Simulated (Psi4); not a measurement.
**AsH3 (arsine) at PBE/cc-pVTZ (Cholesky decomposition, cholesky tolerance 0.001, sweep point 6)**

Aim: the vertical singlet–triplet gap of AsH3 (arsine) at PBE/cc-pVTZ (Cholesky decomposition, cholesky tolerance 0.001, sweep point 6), from 2 runs. 

Program for the calculation: Psi4 1.11.

2 further runs of the same task are left out: 2 for a known fault of the program.

**What is known from experiment.**

The values below, all compiled in reference works, refer to gaseous AsH₃ unless AsD₃ is named. The equilibrium As–H distance from microwave and infrared spectroscopy is 1.511 Å, with an equilibrium H–As–H angle of 92.1° [7]; this geometry is the direct counterpart of an optimised structure. Other compiled distances are 152 pm [6] and 1.5192 ± 0.002 Å, the latter being the lower end of a reported range [5]. Other values for the angle are 91.8° [8] and 91.6° [9]. A rotational constant of 3.723 cm⁻¹ is also listed [15], but it is an old value and lies below the usual B₀, near 3.75 cm⁻¹. The dipole moment is given as 0.22 D [13], which agrees with the usual value, and as 0.20 D [14], which is slightly low. The ⁷⁵As quadrupole coupling constant e²Qq is −160.1 ± 0.4 MHz in AsH₃ and −165.9 ± 0.4 MHz in AsD₃ [13]. Both are old values, and later work on AsH₃ gives a magnitude larger by roughly 2 to 3 MHz, well outside the quoted uncertainty.

The fundamentals of AsH₃ are listed as ν₁ = 2116, ν₂ = 905, ν₃ = 2123 and ν₄ = 1003 cm⁻¹ [13]. A second set, from infrared and Raman spectra of the gas, has ν₁ = 2122, ν₂ = 906 and ν₄ = 1005 cm⁻¹ [12]. For ν₁ the lower value is the closer to modern work, while both values of ν₄ are a few cm⁻¹ too high. For AsD₃ the fundamentals are ν₁ = 1523, ν₂ = 660, ν₃ = 1529 and ν₄ = 714 cm⁻¹ [13]. Anharmonicity matters most for the stretches: harmonic frequencies should lie above the observed ones by roughly 90 cm⁻¹ in AsH₃ and by about half as much in AsD₃. Ultraviolet photoelectron spectroscopy gives two sets of energies for ionisation from the 2a₁ orbital, which leaves the ion in its ²A₁ state. The adiabatic values are 9.89 ± 0.01 and 10.06 ± 0.03 eV, and the vertical ones 10.51 ± 0.01 and 10.58 ± 0.02 eV [11]. The adiabatic pair thus differs by 0.17 eV, far more than the stated uncertainties. For the ²E ion state the adiabatic and vertical energies are 11.9 ± 0.1 and 12.9 ± 0.1 eV [11]. The ultraviolet absorption of the neutral molecule has a maximum at 183 nm [10]. The enthalpy of formation from the elements at 298 K is 15.88 kcal/mol [1], also given as 15.9 kcal/mol [2]; at 0 K it is 17.70 kcal/mol [3]. The standard molar entropy at 298.15 K is 222.78 J/(mol K) [4]. The dissociation energy of the H₂As–H bond is listed as 319.2 kJ/mol [10], which is best read as a bond enthalpy near room temperature. A static well depth would be higher by roughly 20 kJ/mol, mainly because zero-point energy is lost when the bond breaks.

Sources

[1] a printed reference work, on standard thermochemical properties of inorganic compounds
[2] a printed reference work, on standard thermodynamic properties of elements and inorganic compounds
[3] a printed reference work, on standard thermochemical data for arsenic and barium compounds
[4] a printed reference work, on thermodynamic functions of common elements and compounds
[5] a printed reference work, on bonding and structure of organoarsenic and organoantimony compounds
[6] a printed reference work, on bonding and hybridisation in main-group hydrides
[7] a printed reference work, on gas-phase structures of small inorganic molecules
[8] a printed reference work, on bond lengths and angles of gas-phase molecules
[9] a printed reference work, on XH stretching frequencies of simple hydrides
[10] a printed reference work, on structure and properties of AH3 type molecules
[11] a printed reference work, on ultraviolet photoelectron ionization energies of small molecules
[12] a printed reference work, on spectroscopy and analysis of organoarsenic and related compounds
[13] a printed reference work, on properties of arsenic, antimony and bismuth trihydrides
[14] a printed reference work, on dipole moments and liquid properties of inorganic substances
[15] a printed reference work, on rotational constants and geometries of four-atomic molecules

The runs below aren't set against these values.

## 1. The structure to begin with

AsH3: 4 atoms, total charge 0, spin state singlet. SMILES: `[AsH3]`. The coordinates come from a PBE0-D4/def2-TZVP relaxation.

Bond lengths: As1–H2 1.522 Å, As1–H3 1.522 Å, As1–H4 1.522 Å. Angles: H2–As1–H3 92.0°, H2–As1–H4 92.0°, H3–As1–H4 92.0°.

## 2. The energy at PBE/cc-pVTZ (Cholesky decomposition, cholesky tolerance 0.001, sweep point 6)

The input, input.dat:

```
memory 1600 mb

molecule {
  0 1
  As    -0.215800     0.487600    -0.346000
  H      0.349900     0.630300     1.059400
  H     -1.068000    -0.705500     0.061100
  H      0.933900    -0.412500    -0.774500
  units angstrom
  symmetry c1
}

set {
  basis                cc-pVTZ
  reference            rks
  puream               true
  scf_type             cd
  dft_radial_points    99
  dft_spherical_points 590
  cholesky_tolerance   0.001
}

energy('pbe')
```

Run with:

```bash
$ psi4 -i input.dat -o output.dat -n 1
```

output.dat:

```text
[...]
  Running in c1 symmetry.
[...]
  Nuclear repulsion =   35.153177936618192
[...]
  Multiplicity = 1
[...]
  Nalpha       = 18
  Nbeta        = 18
[...]
    Number of basis functions: 85
[...]
   @RKS iter   1: -2236.20329593400493   -1.77589e+00   2.54321e-02 ADIIS/DIIS
[...]
   @RKS iter   8: -2237.35999574383504   -3.77668e-09   5.70615e-08 DIIS
[...]
    Orbital Energies [Eh]
    ---------------------
    Doubly Occupied:
       1A   -424.122601     2A    -53.202956     3A    -47.584704
       4A    -47.584651     5A    -47.583257     6A     -6.732132
       7A     -4.834897     8A     -4.834342     9A     -4.829827
      10A     -1.509275    11A     -1.509222    12A     -1.505831
      13A     -1.505766    14A     -1.503839    15A     -0.581428
      16A     -0.329627    17A     -0.329530    18A     -0.247020
[...]
  @RKS Final Energy: -2237.35999574383504
   => Energetics <=
    Nuclear Repulsion Energy =             35.1531779366181922
    One-Electron Energy =               -3185.8289787189519302
    Two-Electron Energy =                 997.0772487959422961
    DFT Exchange-Correlation Energy =     -83.7614437574435726
    Empirical Dispersion Energy =           0.0000000000000000
    VV10 Nonlocal Energy =                  0.0000000000000000
    Total Energy =                      -2237.3599957438350430
[...]
 Multipole Moments:
 ------------------------------------------------------------------------------------
     Multipole            Electronic (a.u.)      Nuclear  (a.u.)        Total (a.u.)
 ------------------------------------------------------------------------------------
 L = 1.  Multiply by 2.5417464519 to convert [e a0] to [Debye]
 Dipole X            :         -0.8253468            0.8719188            0.0465720
 Dipole Y            :          1.8665037           -1.9702011           -0.1036974
 Dipole Z            :         -1.3235720            1.3979791            0.0744072
 Magnitude           :                                                    0.1358621
[...]
```

Run time: 17 s. Hardware: 1 thread of Intel Xeon 6975P-C (Granite Rapids), shared host; peak memory 1.8 GiB.

## 3. The triplet at the same level

The input, job.inp:

```
memory 1.6 GB

molecule {
  0 3
  As    -0.215800     0.487600    -0.346000
  H      0.349900     0.630300     1.059400
  H     -1.068000    -0.705500     0.061100
  H      0.933900    -0.412500    -0.774500
  symmetry c1
}

set globals {
  basis                cc-pVTZ
  reference            uks
  puream               true
  scf_type             cd
  dft_radial_points    99
  dft_spherical_points 590
  cholesky_tolerance   0.001
  maxiter              150
}

e_tot = energy('pbe')
```

Run with:

```bash
$ psi4 -n 1 job.inp job.out
```

job.out:

```text
[...]
  Running in c1 symmetry.
[...]
  Nuclear repulsion =   35.153177936618192
[...]
  Multiplicity = 3
[...]
  Nalpha       = 19
  Nbeta        = 17
[...]
    Number of basis functions: 85
[...]
   @UKS iter   1: -2236.10747966693680   -1.68007e+00   2.44963e-02 ADIIS/DIIS
[...]
   @UKS iter  14: -2237.14440266296015   -2.60879e-07   5.57605e-07 DIIS
[...]
   @S^2 Observed:                2.004335728E+00
[...]
    Orbital Energies [Eh]
    ---------------------
    Alpha Occupied:
       1A   -424.171296     2A    -53.249045     3A    -47.632647
       4A    -47.630736     5A    -47.628861     6A     -6.780986
       7A     -4.887642     8A     -4.882071     9A     -4.876540
      10A     -1.561048    11A     -1.560654    12A     -1.556557
      13A     -1.551513    14A     -1.550797    15A     -0.621117
      16A     -0.358652    17A     -0.354678    18A     -0.316260
      19A     -0.053020
    Alpha Virtual:
      20A     -0.045090    21A     -0.013779    22A      0.138280
      23A      0.138792    24A      0.143891    25A      0.171031
[...]
  @UKS Final Energy: -2237.14440266296015
   => Energetics <=
    Nuclear Repulsion Energy =             35.1531779366181922
    One-Electron Energy =               -3184.1101422024262320
    Two-Electron Energy =                 995.5670737031013005
    DFT Exchange-Correlation Energy =     -83.7545121002534216
    Empirical Dispersion Energy =           0.0000000000000000
    VV10 Nonlocal Energy =                  0.0000000000000000
    Total Energy =                      -2237.1444026629601467
[...]
 Multipole Moments:
 ------------------------------------------------------------------------------------
     Multipole            Electronic (a.u.)      Nuclear  (a.u.)        Total (a.u.)
 ------------------------------------------------------------------------------------
 L = 1.  Multiply by 2.5417464519 to convert [e a0] to [Debye]
 Dipole X            :         -0.9129542            0.8719188           -0.0410355
 Dipole Y            :          1.9705968           -1.9702011            0.0003958
 Dipole Z            :         -1.4134353            1.3979791           -0.0154562
 Magnitude           :                                                    0.0438516
[...]
```

Run time: 22 s. Hardware: 1 thread of Intel Xeon 6975P-C (Granite Rapids), shared host; peak memory 1.8 GiB.

## 4. Summary of results

At PBE/cc-pVTZ (Cholesky decomposition, cholesky tolerance 0.001, sweep point 6):

```
                                        quantity           value
                           singlet: total energy  -2237.36000 Eh
                          singlet: dipole moment          0.35 D
                            singlet: HOMO energy        -6.72 eV
                            singlet: LUMO energy        -0.28 eV
                          singlet: HOMO–LUMO gap         6.45 eV
                           triplet: total energy  -2237.14440 Eh
                          triplet: dipole moment          0.11 D
     triplet: HOMO energy (highest over α and β)        -1.44 eV
                                   triplet: ⟨S²⟩           2.004
vertical energy of the triplet above the singlet        5.867 eV
```

At this shape the triplet lies 5.87 eV (566 kJ/mol) above the singlet.
